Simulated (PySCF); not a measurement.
**A workflow on GeH3F (GeFH3)**

We compute a geometry optimisation (XLYP-D4/6-31G**), then the energy (DF-CCSD(T)/cc-pV(D+d)Z), then ionisation energies (EOM-CCSD/BFD-VDZ) of GeH3F (GeFH3). Input form: a Python script.

The results are computed with PySCF 2.14.0.

1 further run of the same task is left out (for a faulty analytic Hessian).

**What is known from experiment.**

Vibrational spectroscopy of the gas gives all six fundamentals of this C₃ᵥ molecule, here as compiled values. The Ge–H stretches lie at 2120.6 cm⁻¹ (ν₁, a₁) and 2131.8 cm⁻¹ (ν₄, e) [1]. The GeH₃ deformations follow at 859.0 cm⁻¹ (ν₂, a₁) and 874.2 cm⁻¹ (ν₅, e), the Ge–F stretch at 689.1 cm⁻¹ (ν₃, a₁) and the GeH₃ rock at 642.5 cm⁻¹ (ν₆, e) [1]. These are observed fundamentals, so they include anharmonicity. It matters most for the Ge–H stretches, where harmonic wavenumbers lie higher by very roughly 70 cm⁻¹.

Microwave and infrared spectroscopy together give a Ge–F bond length of 1.732 Å in the gas, also a compiled value [2]. Zero-point motion generally makes a bond length derived from rotational constants slightly longer than the equilibrium one, here by perhaps a few thousandths of an ångström.

Photoelectron spectroscopy of the gas gives a compiled vertical ionisation energy of 12.3 eV for the 2e orbital [3]. The label counts valence orbitals only, since an all-electron numbering would also include e orbitals of the germanium core. The matching calculated quantity is the energy difference between cation and neutral molecule, both at the neutral geometry; an adiabatic value would also include the relaxation of the cation.

Sources

[1] a printed reference work, on vibrational frequencies of small polyatomic molecules
[2] a printed reference work, on gas-phase molecular structures, bond lengths and angles
[3] a printed reference work, on photoelectron ionization energies of small inorganic molecules

The runs below aren't set against these values.

**1. The system as given**

GeH3F has 5 atoms, charge 0, and is taken as a singlet. As SMILES, `[H][Ge]([H])([H])[F]`. All atoms were displaced at random from a relaxed shape. The run starts from this shape.

Bond lengths: Ge1–F2 1.820 Å, Ge1–H3 1.541 Å, Ge1–H4 1.451 Å, Ge1–H5 1.388 Å. Angles: F2–Ge1–H3 102.3°, F2–Ge1–H4 110.2°, F2–Ge1–H5 104.6°, H3–Ge1–H4 111.3°, H3–Ge1–H5 107.9°, H4–Ge1–H5 119.0°.

**2. A structure relaxation at XLYP-D4/6-31G(d,p) (Coulomb fitting set, spherical functions) (run 1)**

File input.py:

```python
from pyscf import gto, dft
from pyscf.geomopt.geometric_solver import kernel as optimise

molecule = gto.M(
    atom=[
    ('Ge', (-0.128032, 0.037573, -0.142405)),
    ('F', (-0.072765, 0.037327, 1.676791)),
    ('H', (1.365767, -0.014649, -0.516842)),
    ('H', (-0.750877, 1.256331, -0.625016)),
    ('H', (-0.693889, -1.185191, -0.475151)),
],
    max_memory=1860,
    charge=0,
    basis='6-31g**',
    verbose=3,
)

calc0 = dft.RKS(molecule, xc='xlyp')
calc0 = calc0.density_fit(auxbasis='def2-universal-jfit')
calc0.disp = 'd4'
converged, mol_eq = optimise(calc0, maxsteps=100, convergence_set='GAU_TIGHT')
print('converged:', converged)
print(mol_eq.tostring())

calc0.reset(mol_eq)
molecule = mol_eq
calc0.kernel()
etot = calc0.e_tot
print(f'total energy: {etot:.8f} hartree')
```

Started as:

```
$ OMP_NUM_THREADS=1 python input.py
```

Output:

```text
convergence_set           GAU_TIGHT
[... 44 lines left out ...]
WARN: Mole.unit (angstrom) is changed to Bohr
[... 22 lines left out ...]
converged SCF energy = -2178.78237538865
[... 62 lines left out ...]
converged SCF energy = -2178.78269483824
[... 62 lines left out ...]
converged SCF energy = -2178.78269517202
[... 63 lines left out ...]
converged SCF energy = -2178.78269516836
[... 53 lines left out ...]
Converged! =D
[... 1 line left out ...]
converged: True
Ge         -0.05527781        0.02362126       -0.09443301
F          -0.08663168        0.08034601        1.67529782
H           1.43679928        0.00955393       -0.52462374
H          -0.78891633        1.29345822       -0.60517484
H          -0.78949337       -1.27602167       -0.52281362
converged SCF energy = -2178.7826951696
total energy: -2178.78269517 hartree
```

Wall time 24 s (1 thread of Intel Xeon 6975P-C (Granite Rapids), shared host); peak memory 0.59 GiB.

Steps, from the record of the run:

```
step  energy from the first frame kept (eV)  largest force (eV/Å)
   0                                 0.0000                4.0433
   1                                -0.4215                0.4244
   2                                -0.4291                0.0658
   3                                -0.4301                0.0237
   4                                -0.4302                0.0117
   5                                -0.4302                0.0009
   6                                -0.4302                0.0003
   7                                -0.4302                0.0013
   8                                -0.4302                0.0016
   9                                -0.4302                0.0014
  10                                -0.4302                0.0012
  11                                -0.4302                0.0011
  12                                -0.4302                0.0008
```

After the run. Bond lengths: Ge1–F2 1.771 Å, Ge1–H3 1.553 Å, Ge1–H4 1.553 Å, Ge1–H5 1.553 Å. Angles: F2–Ge1–H3 107.1°, F2–Ge1–H4 107.1°, F2–Ge1–H5 107.1°, H3–Ge1–H4 111.7°, H3–Ge1–H5 111.7°, H4–Ge1–H5 111.7°.

**3. A single-point energy at DF-CCSD(T)/cc-pV(D+d)Z (run 3)**

File calc.py:

```python
from pyscf import gto, cc

system = gto.M(
    atom='''
Ge  -0.055278   0.023621  -0.094433
F   -0.086632   0.080346   1.675298
H    1.436799   0.009554  -0.524624
H   -0.788916   1.293458  -0.605175
H   -0.789493  -1.276022  -0.522814
''',
    spin=0,
    verbose=3,
    max_memory=1860,
    basis='cc-pv(d+d)z',
    charge=0,
)

mf = system.RHF()
mf.kernel()

mycc = cc.CCSD(mf).density_fit()
mycc.kernel()
e_t = mycc.ccsd_t()
etot = mycc.e_tot + e_t
print(f'total energy: {etot:.8f} hartree')
dip = mf.dip_moment()
pop, q = mf.mulliken_pop()
```

Started as:

```
$ OMP_NUM_THREADS=1 python calc.py
```

Output:

```text
converged SCF energy = -2176.54209796094

WARN: Even tempered Gaussians are generated as DF auxbasis for  F Ge H

E(RCCSD) = -2176.888750434508  E_corr = -0.3466524735677105
RCCSD(T) correction = -0.00678919636757955
total energy: -2176.89553963 hartree
Dipole moment(X, Y, Z, Debye):  0.04536, -0.08197, -2.55683
 ** Mulliken pop  **
pop of  0 Ge 1s           2.00000
pop of  0 Ge 2s           2.00016
pop of  0 Ge 3s           2.00308
pop of  0 Ge 4s           1.52177
pop of  0 Ge 5s          -0.40626
pop of  0 Ge 2px          2.00000
pop of  0 Ge 2py          2.00000
pop of  0 Ge 2pz          2.00000
pop of  0 Ge 3px          1.99887
pop of  0 Ge 3py          1.99887
pop of  0 Ge 3pz          1.99980
pop of  0 Ge 4px          1.18744
pop of  0 Ge 4py          1.18695
pop of  0 Ge 4pz          0.50756
pop of  0 Ge 5px         -0.45247
pop of  0 Ge 5py         -0.45228
pop of  0 Ge 5pz         -0.17787
pop of  0 Ge 3dxy         1.99154
pop of  0 Ge 3dyz         1.99309
pop of  0 Ge 3dz^2        1.99373
pop of  0 Ge 3dxz         1.99305
pop of  0 Ge 3dx2-y2      1.99157
pop of  0 Ge 4dxy         0.04251
pop of  0 Ge 4dyz         0.05978
pop of  0 Ge 4dz^2        0.05269
pop of  0 Ge 4dxz         0.05787
pop of  0 Ge 4dx2-y2      0.04444
pop of  1 F 1s            2.00075
pop of  1 F 2s            1.89427
pop of  1 F 3s            0.05128
pop of  1 F 2px           1.86209
pop of  1 F 2py           1.86194
pop of  1 F 2pz           1.65082
pop of  1 F 3px           0.07209
pop of  1 F 3py           0.07208
pop of  1 F 3pz           0.05638
pop of  1 F 3dxy          0.00000
pop of  1 F 3dyz          0.00058
pop of  1 F 3dz^2         0.00157
pop of  1 F 3dxz          0.00058
pop of  1 F 3dx2-y2       0.00000
pop of  2 H 1s            1.29776
pop of  2 H 2s           -0.19763
pop of  2 H 2px           0.01091
pop of  2 H 2py           0.00094
pop of  2 H 2pz           0.00125
pop of  3 H 1s            1.29776
pop of  3 H 2s           -0.19763
pop of  3 H 2px           0.00335
pop of  3 H 2py           0.00816
pop of  3 H 2pz           0.00159
pop of  4 H 1s            1.29774
pop of  4 H 2s           -0.19762
pop of  4 H 2px           0.00335
pop of  4 H 2py           0.00850
pop of  4 H 2pz           0.00124
 ** Mulliken atomic charges  **
charge of    0Ge =      0.86411
charge of    1F =     -0.52444
charge of    2H =     -0.11323
charge of    3H =     -0.11323
charge of    4H =     -0.11322
```

Run time: 6.6 s. Hardware: 1 thread of Intel Xeon 6975P-C (Granite Rapids), shared host; peak memory 0.26 GiB.

**4. Ionisation energies at EOM-CCSD/BFD-VDZ (core potential, root kind ip) (run 4)**

File run.py:

```python
# GeFH3
import numpy
from pyscf import gto, scf, cc

mol = gto.M(
    atom=[
    ('Ge', (-0.055278, 0.023621, -0.094433)),
    ('F', (-0.086632, 0.080346, 1.675298)),
    ('H', (1.436799, 0.009554, -0.524624)),
    ('H', (-0.788916, 1.293458, -0.605175)),
    ('H', (-0.789493, -1.276022, -0.522814)),
],
    ecp={'Ge': 'bfd', 'F': 'bfd', 'H': 'bfd'},
    max_memory=1860,
    verbose=3,
    basis='bfd-vdz',
)

mf = scf.RHF(mol)
mf.kernel()

mycc = cc.CCSD(mf)
mycc.kernel()
etot = mycc.e_tot
print('E(%s) = %.9f' % ('EOM-CCSD', etot))

e, vec = mycc.ipccsd(nroots=2)
roots = numpy.atleast_1d(e) * 27.211386
print('EOM-IP-CCSD roots (eV)')
for i, w in enumerate(roots, 1):
    print('%3d %10.4f' % (i, w))
```

Started as:

```
$ OMP_NUM_THREADS=1 python run.py
```

Output:

```text
converged SCF energy = -29.4669370331379
E(CCSD) = -29.77954350786144  E_corr = -0.3126064747234903
E(EOM-CCSD) = -29.779543508
EOM-IP-CCSD roots (eV)
  1    12.4425
  2    12.4425
```

It took 2.4 s on 1 thread of Intel Xeon 6975P-C (Granite Rapids), shared host; peak memory 0.13 GiB.

**5. Outcome**

```
                                                            quantity           value
                     run 1, XLYP-D4/6-31G**: total energy at the end  -2178.78270 Eh
                               run 1, XLYP-D4/6-31G**: dipole moment          1.95 D
                                 run 1, XLYP-D4/6-31G**: HOMO energy        -7.65 eV
                                 run 1, XLYP-D4/6-31G**: LUMO energy        -0.97 eV
                               run 1, XLYP-D4/6-31G**: HOMO–LUMO gap         6.68 eV
                           run 1, XLYP-D4/6-31G**: dispersion energy   -15.95 kJ/mol
                         run 3, DF-CCSD(T)/cc-pV(D+d)Z: total energy  -2176.89554 Eh
 run 3, DF-CCSD(T)/cc-pV(D+d)Z: dipole moment (Hartree–Fock density)          2.56 D
  run 3, DF-CCSD(T)/cc-pV(D+d)Z: HOMO energy (Hartree–Fock orbitals)       -13.16 eV
  run 3, DF-CCSD(T)/cc-pV(D+d)Z: LUMO energy (Hartree–Fock orbitals)         3.28 eV
run 3, DF-CCSD(T)/cc-pV(D+d)Z: HOMO–LUMO gap (Hartree–Fock orbitals)        16.44 eV
                   run 3, DF-CCSD(T)/cc-pV(D+d)Z: correlation energy      -353.4 mEh
                       run 3, DF-CCSD(T)/cc-pV(D+d)Z: (T) correction       -6.79 mEh
                        run 3, DF-CCSD(T)/cc-pV(D+d)Z: T1 diagnostic           0.008
          run 4, EOM-CCSD/BFD-VDZ: ground-state or mean-field energy    -29.77954 Eh
       run 4, EOM-CCSD/BFD-VDZ: dipole moment (Hartree–Fock density)          2.86 D
        run 4, EOM-CCSD/BFD-VDZ: HOMO energy (Hartree–Fock orbitals)       -13.15 eV
        run 4, EOM-CCSD/BFD-VDZ: LUMO energy (Hartree–Fock orbitals)         3.03 eV
      run 4, EOM-CCSD/BFD-VDZ: HOMO–LUMO gap (Hartree–Fock orbitals)        16.17 eV
                         run 4, EOM-CCSD/BFD-VDZ: correlation energy      -312.6 mEh
                              run 4, EOM-CCSD/BFD-VDZ: T1 diagnostic           0.012
                    run 4, EOM-CCSD/BFD-VDZ: first ionisation energy        12.44 eV
```

What this shows: The optimisation (run 1, XLYP-D4/6-31G**) took 12 steps and changed the energy by -0.430 eV. Mulliken charges (run 3, DF-CCSD(T)/cc-pV(D+d)Z) of the mean-field density run from -0.52 on F2 to +0.86 on Ge1. The triples (run 3, DF-CCSD(T)/cc-pV(D+d)Z) make up 1.9 % of the correlation energy. Mulliken charges (run 4, EOM-CCSD/BFD-VDZ) of the mean-field density run from -0.54 on F2 to +0.73 on Ge1; they depend strongly on the basis.
